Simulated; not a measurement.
**SeCl2: geometry and vibrations**

Aim: relax SeCl2 from a cheap starting geometry, then compute its harmonic vibrations to see whether it is a minimum and to get the zero-point energy and entropy.

Program: an electronic-structure code, Gaussian basis. Level of theory: RKS PBE0-D4/def2-TZVP. These are calculated values, not measurements.

Levels to be run: relaxation at PBE0-D4/def2-TZVP; harmonic vibrations at the same level.

1 further run of the same task is left out (set aside as unsound or not needed).

### 1 Where the work starts

SMILES `Cl[Se]Cl`, 3 atoms, charge 0, spin multiplicity 1.

Atoms are counted from 1 here; the program's logs count them from 0.

Bond lengths: Cl1–Se2 2.136 Å, Se2–Cl3 2.135 Å. Angles: Cl1–Se2–Cl3 100.0°.

The start is a GFN2-xTB geometry.

### 2 Geometry optimisation, PBE0-D4/def2-TZVP

The input, in.yaml:

```yaml
crystal:
  periodic: [false, false, false]
  atoms:
    - {symbol: Cl, position_ang: [0.922370, 1.272740, 0.645870]}
    - {symbol: Se, position_ang: [-0.742440, 0.392770, -0.363130]}
    - {symbol: Cl, position_ang: [-0.179920, -1.665510, -0.282740]}
basis:
  gaussian: {orbitals: def2-TZVP}
hamiltonian: {xc: pbe0, dispersion: d4}
relax: {f_tol: 0.005, max_steps: 150}
```

Launch:

```
$ dft run in.yaml --threads 2 --pin off --events-out ev --progress --plain --max-ram 32768MiB --backend cpu
```

The runs that follow: Harmonic vibrations.

Before running them: what should the planned runs give, taken together? Wanted: point group; shift from the start; total energy; dispersion term; dipole moment; lowest, highest wavenumber; zero-point energy.

The runs gave:

| quantity | value |
| --- | --- |
| point group | C2v |
| steps | 3 |
| shift from the start (rms) | 0.023 Å |
| total energy | -90380.0427 eV |
| dispersion term | -82 meV |
| dipole moment | 0.99 D |
| lowest, highest wavenumber | 162, 437 cm⁻¹ |
| zero-point energy | 6.1 kJ/mol |
| entropy at 298.15 K | 294.7 J/(mol K) |

What this shows: The relaxed geometry lies 0.023 Å (rms) from the start; the bond that changed most is Se2–Cl3, from 2.135 to 2.147 Å. All wavenumbers are real, so the end point is a minimum. The stiffest mode, 437 cm⁻¹, is an Se–Cl stretch. The largest Mulliken charge, +0.29 e, sits on Se2.

**Sources of the measured values.**

A printed reference work, data compilation reports, for the gas of Cl2Se: vibrational band 153 cm⁻¹; vibrational band 415 cm⁻¹.

Time and hardware: 3 timed runs behind this (inputs of 3 atoms) needed 2.1 to 27 s of wall time each, on 2 threads of AMD EPYC 7R13. Among them: PBE0-D4/def2-TZVP relaxation, 10 s; PBE0-D4/def2-TZVP vibrational analysis, 27 s. The times give a sense of scale, and aren't a controlled comparison. The hosts were shared with other jobs. The program was a development build.
